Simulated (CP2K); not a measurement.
**BrCl (bromine chloride): levels of theory compared**

We compute a comparison of 4 runs (BLYP-D3(BJ)/DZVP-MOLOPT-SR-GTH, PBE/DZVP-MOLOPT-SR-GTH, PBE/TZV2P-MOLOPT-PBE-GTH, revPBE-D3(BJ)/TZV2P-MOLOPT-PBE-GTH) of BrCl (bromine chloride). 

The results are computed with CP2K 2026.2.

**Experimental background.**

The values below refer to the gaseous diatomic molecule and come from reference works.

Microwave spectroscopy gives an equilibrium bond length r_e of 2.136091 ± 0.000021 Å [4]. Other compiled bond lengths are 2.138 Å [6] and 2.14 Å, the latter resting mainly on molecular spectroscopy [5]. Because r_e refers to the minimum of the potential curve, it can be compared directly with a calculated minimum, without a vibrational correction.

The energy for dissociation into gaseous Br and Cl atoms is listed as 51.5 kcal/mol at 298 K [1]. Compiled bond energies are 51.5 kcal/mol [2] and 52.1 kcal/mol [3]. The formation enthalpy at 298 K, combined with the well-known enthalpies of the atoms, leads to slightly more than 52 kcal/mol, which favours the higher figure at that temperature. A static calculation without spin–orbit coupling should give a larger well depth. Fine structure of the separated atoms, chiefly bromine, lowers the measured energy by about 4 kcal/mol, and zero-point motion lowers it by a further 0.6 kcal/mol or so. Thermal enthalpy at 298 K restores about 0.7 kcal/mol.

The standard enthalpy of formation of the gas is 14.6 kJ/mol [7], also given as 3.50 kcal/mol at 298 K [8]. At 0 K it is 5.28 kcal/mol [9]. The two temperatures involve different reference states, since bromine is liquid at 298 K and crystalline at 0 K.

The electric dipole moment has a magnitude of 0.52 D [10].

The nuclear quadrupole coupling constant eQq/h of ³⁵Cl, from hyperfine structure in the microwave rotational spectrum, is −103.6 MHz [12]; a 1955 compilation gives the same magnitude [11]. This is an early value, and later microwave work puts the magnitude roughly 1 % lower. For ⁷⁹Br the magnitude is 876.8 MHz [11].

Sources

[1] a printed reference work, on bond dissociation energies of gaseous molecules
[2] a printed reference work, on lone pairs, electronegativity and diatomic bond energies
[3] a printed reference work, on bond properties of heteronuclear diatomic molecules
[4] a printed reference work, on nuclear moments and diatomic microwave bond lengths
[5] a printed reference work, on bond energies and bond lengths of simple molecules
[6] a printed reference work, on bond force constants and lengths of diatomic molecules
[7] a printed reference work, on standard thermodynamic properties of inorganic substances
[8] a printed reference work, on thermodynamic properties of gaseous interhalogen compounds
[9] a printed reference work, on thermochemical properties of bromine and cadmium compounds
[10] a printed reference work, on molecular shape, bond polarity and dipole moments
[11] a printed reference work, on nuclear quadrupole coupling in diatomic halides
[12] a printed reference work, on nuclear quadrupole coupling constants and chemical bonding

The runs below aren't set against these values.

### Step 1. The molecule

BrCl: 2 atoms, total charge 0, spin state singlet. SMILES: `ClBr`. The bond length is the measured one.

Bond lengths: Cl1–Br2 2.136 Å.

### Step 2. A single-point energy at BLYP-D3(BJ)/DZVP-MOLOPT-SR-GTH (core potential) (run 1)

calc.inp

```
&GLOBAL
   PROJECT_NAME calc
   RUN_TYPE ENERGY
   PRINT_LEVEL MEDIUM
&END GLOBAL

&FORCE_EVAL
   METHOD QS
   &DFT
      BASIS_SET_FILE_NAME BASIS_MOLOPT
      POTENTIAL_FILE_NAME GTH_POTENTIALS
      CHARGE 0
      MULTIPLICITY 1
      &QS
         METHOD GPW
         EPS_DEFAULT 1.0E-10
      &END QS
      &MGRID
         CUTOFF 400
         REL_CUTOFF 50
         NGRIDS 4
      &END MGRID
      &POISSON
         PERIODIC NONE
         POISSON_SOLVER WAVELET
      &END POISSON
      &SCF
         SCF_GUESS ATOMIC
         EPS_SCF 1.0E-06
         MAX_SCF 30
         &OT ON
            MINIMIZER DIIS
            PRECONDITIONER FULL_ALL
         &END OT
         &OUTER_SCF
            EPS_SCF 1.0E-06
            MAX_SCF 5
         &END OUTER_SCF
      &END SCF
      &XC
         &XC_FUNCTIONAL BLYP
         &END XC_FUNCTIONAL
         &VDW_POTENTIAL
            POTENTIAL_TYPE PAIR_POTENTIAL
            &PAIR_POTENTIAL
               TYPE DFTD3(BJ)
               PARAMETER_FILE_NAME dftd3.dat
               REFERENCE_FUNCTIONAL BLYP
               R_CUTOFF 15
            &END PAIR_POTENTIAL
         &END VDW_POTENTIAL
      &END XC
      &PRINT
         &MOMENTS
            PERIODIC F
            REFERENCE COM
            MAX_MOMENT 1
         &END MOMENTS
         &MO_CUBES
            NLUMO 3
            NHOMO -1
            WRITE_CUBE F
         &END MO_CUBES
         &HIRSHFELD OFF
         &END HIRSHFELD
      &END PRINT
   &END DFT
   &SUBSYS
      &CELL
         ABC [angstrom] 12.1 12.1 12.1
         PERIODIC NONE
      &END CELL
      &COORD
         Cl     0.000000     0.000000     0.000000
         Br     0.000000     0.000000     2.136065
      &END COORD
      &TOPOLOGY
         &CENTER_COORDINATES
         &END CENTER_COORDINATES
      &END TOPOLOGY
      &KIND Cl
         BASIS_SET DZVP-MOLOPT-SR-GTH-q7
         POTENTIAL GTH-BLYP-q7
      &END KIND
      &KIND Br
         BASIS_SET DZVP-MOLOPT-SR-GTH-q7
         POTENTIAL GTH-BLYP-q7
      &END KIND
   &END SUBSYS
&END FORCE_EVAL
```

Started as:

```sh
$ OMP_NUM_THREADS=1 cp2k.psmp -i calc.inp > calc.out 2>&1
```

Log:

```text
CP2K| version string:                                       CP2K version 2026.2
[...]
 GLOBAL| Method name                                                        CP2K
[...]
 GLOBAL| Run type                                                         ENERGY
[...]
 DFT| Spin restricted Kohn-Sham (RKS) calculation                            RKS
 DFT| Multiplicity                                                             1
[...]
 DFT| Charge                                                                   0
[...]
 FUNCTIONAL| BECKE88:
 FUNCTIONAL| LYP:
[...]
 QS| Method:                                                                 GPW
[...]
 QS| Density cutoff [a.u.]:                                                200.0
[...]
 QS| Relative density cutoff [a.u.]:                                        25.0
[...]
                             - Atoms:                                          2
[...]
                             - Spherical basis functions:                     26
[...]
 Number of electrons:                                                         14
[...]
     1 OT DIIS     0.15E+00    3.6     0.11752564       -27.9052151935 -2.79E+01
[...]
  *** SCF run converged in    23 steps ***
[...]
  Overlap energy of the core charge distribution:               0.00000000522038
  Self energy of the core charge distribution:                -61.35905739120599
  Core Hamiltonian energy:                                     13.94078759591526
  Hartree energy:                                              24.55422616421765
  Exchange-correlation energy:                                 -5.41551816941659
  Dispersion energy:                                           -0.00285244274390
  Total energy:                                               -28.28241423801318
[...]
 ENERGY| Total FORCE_EVAL ( QS ) energy [hartree]            -28.282414238013178
[...]
```

Wall time 74 s (1 thread of Intel Xeon 6975P-C (Granite Rapids), shared host); peak memory 1.3 GiB.

### Step 3. A single-point energy at PBE/DZVP-MOLOPT-SR-GTH (core potential) (run 2)

gas.inp

```
&GLOBAL
   PROJECT_NAME gas
   RUN_TYPE ENERGY
   PRINT_LEVEL MEDIUM
&END GLOBAL

&FORCE_EVAL
   METHOD Quickstep
   &DFT
      BASIS_SET_FILE_NAME BASIS_MOLOPT
      POTENTIAL_FILE_NAME GTH_POTENTIALS
      &QS
         METHOD GPW
         EPS_DEFAULT 1.0E-10
      &END QS
      &MGRID
         CUTOFF 400
         REL_CUTOFF 50
         NGRIDS 4
      &END MGRID
      ! cluster boundary conditions
      &POISSON
         PERIODIC NONE
         POISSON_SOLVER WAVELET
      &END POISSON
      &SCF
         SCF_GUESS ATOMIC
         EPS_SCF 1.0E-06
         MAX_SCF 30
         &OT
            MINIMIZER CG
            PRECONDITIONER FULL_ALL
         &END OT
         &OUTER_SCF
            EPS_SCF 1.0E-06
            MAX_SCF 5
         &END OUTER_SCF
      &END SCF
      &XC
         &XC_FUNCTIONAL PBE
         &END XC_FUNCTIONAL
      &END XC
      ! extra output
      &PRINT
         &MOMENTS
            PERIODIC F
            REFERENCE COM
            MAX_MOMENT 1
         &END MOMENTS
         &MO_CUBES
            NLUMO 1
            NHOMO -1
            WRITE_CUBE F
         &END MO_CUBES
         &HIRSHFELD OFF
         &END HIRSHFELD
      &END PRINT
   &END DFT
   &SUBSYS
      &CELL
         ABC 12.1 12.1 12.1
         PERIODIC NONE
      &END CELL
      &COORD
         Cl     0.000000     0.000000     0.000000
         Br     0.000000     0.000000     2.136065
      &END COORD
      &TOPOLOGY
         &CENTER_COORDINATES
         &END CENTER_COORDINATES
      &END TOPOLOGY
      &KIND Cl
         BASIS_SET DZVP-MOLOPT-SR-GTH-q7
         POTENTIAL GTH-PBE-q7
      &END KIND
      &KIND Br
         BASIS_SET DZVP-MOLOPT-SR-GTH-q7
         POTENTIAL GTH-PBE-q7
      &END KIND
   &END SUBSYS
&END FORCE_EVAL
```

Started as:

```sh
$ OMP_NUM_THREADS=1 cp2k.psmp gas.inp > gas.out
```

Log:

```text
CP2K| version string:                                       CP2K version 2026.2
[...]
 GLOBAL| Method name                                                        CP2K
[...]
 GLOBAL| Run type                                                         ENERGY
[...]
 DFT| Spin restricted Kohn-Sham (RKS) calculation                            RKS
 DFT| Multiplicity                                                             1
[...]
 DFT| Charge                                                                   0
[...]
 FUNCTIONAL| PBE:
 QS| Method:                                                                 GPW
[...]
 QS| Density cutoff [a.u.]:                                                200.0
[...]
 QS| Relative density cutoff [a.u.]:                                        25.0
[...]
                             - Atoms:                                          2
[...]
                             - Spherical basis functions:                     26
[...]
 Number of electrons:                                                         14
[...]
     1 OT CG       0.15E+00    3.5     0.11867553       -27.9851418342 -2.80E+01
[...]
    22 OT CG       0.17E+00    3.5     0.00000074       -28.3690408665 -3.63E-11
  *** SCF run converged in    22 steps ***
[...]
  Overlap energy of the core charge distribution:               0.00000000522038
  Self energy of the core charge distribution:                -61.35905739120599
  Core Hamiltonian energy:                                     13.93099681715263
  Hartree energy:                                              24.54451858865782
  Exchange-correlation energy:                                 -5.48549888637364
  Total energy:                                               -28.36904086654879
[...]
 HOMO - LUMO gap [eV] :    2.563729
 ENERGY| Total FORCE_EVAL ( QS ) energy [hartree]            -28.369040866548790
[...]
```

It took 1.9 min on 1 thread of Intel Xeon 6975P-C (Granite Rapids), shared host; peak memory 1.2 GiB.

Run 3 isn't shown in full; the table further down has it.

### Step 4. The energy at revPBE-D3(BJ)/TZV2P-MOLOPT-PBE-GTH (core potential) (run 4)

gas.inp

```
&GLOBAL
  PROJECT_NAME gas
  RUN_TYPE ENERGY
  PRINT_LEVEL MEDIUM
&END GLOBAL
&FORCE_EVAL
  METHOD QS
  &DFT
    BASIS_SET_FILE_NAME BASIS_MOLOPT_UZH
    POTENTIAL_FILE_NAME POTENTIAL_UZH
    &QS
      METHOD GPW
      EPS_DEFAULT 1.0E-10
    &END QS
    &MGRID
      CUTOFF 400
      REL_CUTOFF 50
      NGRIDS 4
    &END MGRID
    &POISSON
      PERIODIC NONE
      POISSON_SOLVER WAVELET
    &END POISSON
    &SCF
      SCF_GUESS ATOMIC
      EPS_SCF 1.0E-06
      MAX_SCF 50
      &OT
        MINIMIZER CG
        PRECONDITIONER FULL_ALL
      &END OT
      &OUTER_SCF
        EPS_SCF 1.0E-06
        MAX_SCF 8
      &END OUTER_SCF
    &END SCF
    &XC
      &XC_FUNCTIONAL
        &PBE
          PARAMETRIZATION REVPBE
        &END PBE
      &END XC_FUNCTIONAL
      &VDW_POTENTIAL
        POTENTIAL_TYPE PAIR_POTENTIAL
        &PAIR_POTENTIAL
          TYPE DFTD3(BJ)
          PARAMETER_FILE_NAME dftd3.dat
          REFERENCE_FUNCTIONAL revPBE
          R_CUTOFF 15
        &END PAIR_POTENTIAL
      &END VDW_POTENTIAL
    &END XC
    &PRINT
      &MOMENTS
        PERIODIC F
        REFERENCE COM
        MAX_MOMENT 1
      &END MOMENTS
      &MO_CUBES
        NLUMO 5
        NHOMO -1
        WRITE_CUBE F
      &END MO_CUBES
      &HIRSHFELD OFF
      &END HIRSHFELD
    &END PRINT
  &END DFT
  &SUBSYS
    &CELL
      ABC 12.1 12.1 12.1
      PERIODIC NONE
    &END CELL
    &COORD
      SCALED T
      Cl   0.50000000   0.50000000   0.41173285
      Br   0.50000000   0.50000000   0.58826715
    &END COORD
    &KIND Cl
      BASIS_SET TZV2P-MOLOPT-PBE-GTH-q7
      POTENTIAL GTH-PBE-q7
    &END KIND
    &KIND Br
      BASIS_SET TZV2P-MOLOPT-PBE-GTH-q7
      POTENTIAL GTH-PBE-q7
    &END KIND
  &END SUBSYS
&END FORCE_EVAL
```

Started as:

```sh
$ OMP_NUM_THREADS=1 cp2k.psmp -i gas.inp > gas.out 2>&1
```

Log:

```text
CP2K| version string:                                       CP2K version 2026.2
[...]
 GLOBAL| Method name                                                        CP2K
[...]
 GLOBAL| Run type                                                         ENERGY
[...]
 DFT| Spin restricted Kohn-Sham (RKS) calculation                            RKS
 DFT| Multiplicity                                                             1
[...]
 DFT| Charge                                                                   0
[...]
 FUNCTIONAL| PBE:
[...]
 QS| Method:                                                                 GPW
[...]
 QS| Density cutoff [a.u.]:                                                200.0
[...]
 QS| Relative density cutoff [a.u.]:                                        25.0
[...]
                             - Atoms:                                          2
[...]
                             - Spherical basis functions:                     58
[...]
 Number of electrons:                                                         14
[...]
     1 OT CG       0.15E+00    3.6     0.07549308       -27.9817006326 -2.80E+01
[...]
  *** SCF run converged in    23 steps ***
[...]
  Overlap energy of the core charge distribution:               0.00000000536184
  Self energy of the core charge distribution:                -61.32266514059087
  Core Hamiltonian energy:                                     13.89537759004966
  Hartree energy:                                              24.53180127669523
  Exchange-correlation energy:                                 -5.51736534808017
  Dispersion energy:                                           -0.00275038964885
  Total energy:                                               -28.41560200621316
[...]
 HOMO - LUMO gap [eV] :    2.630276
 ENERGY| Total FORCE_EVAL ( QS ) energy [hartree]            -28.415602006213156
[...]
```

Run time: 2.1 min. Hardware: 1 thread of Intel Xeon 6975P-C (Granite Rapids), shared host; peak memory 1.2 GiB.

### Step 5. The series

```tsv
run	level	core potential	ot minimizer	energy (Eh)	dipole moment (D)	HOMO energy (eV)	LUMO energy (eV)	wall time
1	BLYP-D3(BJ)/DZVP-MOLOPT-SR-GTH (core potential)	GTH-BLYP	DIIS	-28.282414	0.50	-6.72	-4.16	74 s
2	PBE/DZVP-MOLOPT-SR-GTH (core potential)	GTH-PBE	CG	-28.369041	0.49	-6.89	-4.32	1.9 min
3	PBE/TZV2P-MOLOPT-PBE-GTH (core potential)	GTH-PBE	–	-28.377076	0.46	-7.00	-4.39	53 s
4	revPBE-D3(BJ)/TZV2P-MOLOPT-PBE-GTH (core potential)	GTH-PBE	CG	-28.415602	0.45	-6.96	-4.33	2.1 min
```

### Step 6. Results

```
                quantity         value
     run 4: total energy  -28.41560 Eh
    run 4: dipole moment        0.45 D
      run 4: HOMO energy      -6.96 eV
      run 4: LUMO energy      -4.33 eV
    run 4: HOMO–LUMO gap       2.63 eV
run 4: dispersion energy  -7.22 kJ/mol
```

The dipole moment (its size) runs from 0.45 D (revPBE-D3(BJ)/TZV2P-MOLOPT-PBE-GTH) to 0.50 D (BLYP-D3(BJ)/DZVP-MOLOPT-SR-GTH). The two ends differ in method and basis. The HOMO–LUMO gap runs from 2.56 eV (PBE/DZVP-MOLOPT-SR-GTH) to 2.63 eV (revPBE-D3(BJ)/TZV2P-MOLOPT-PBE-GTH). Totals of different functionals can't be ranked against each other. All runs together took 6.1 min, the longest 2.1 min.
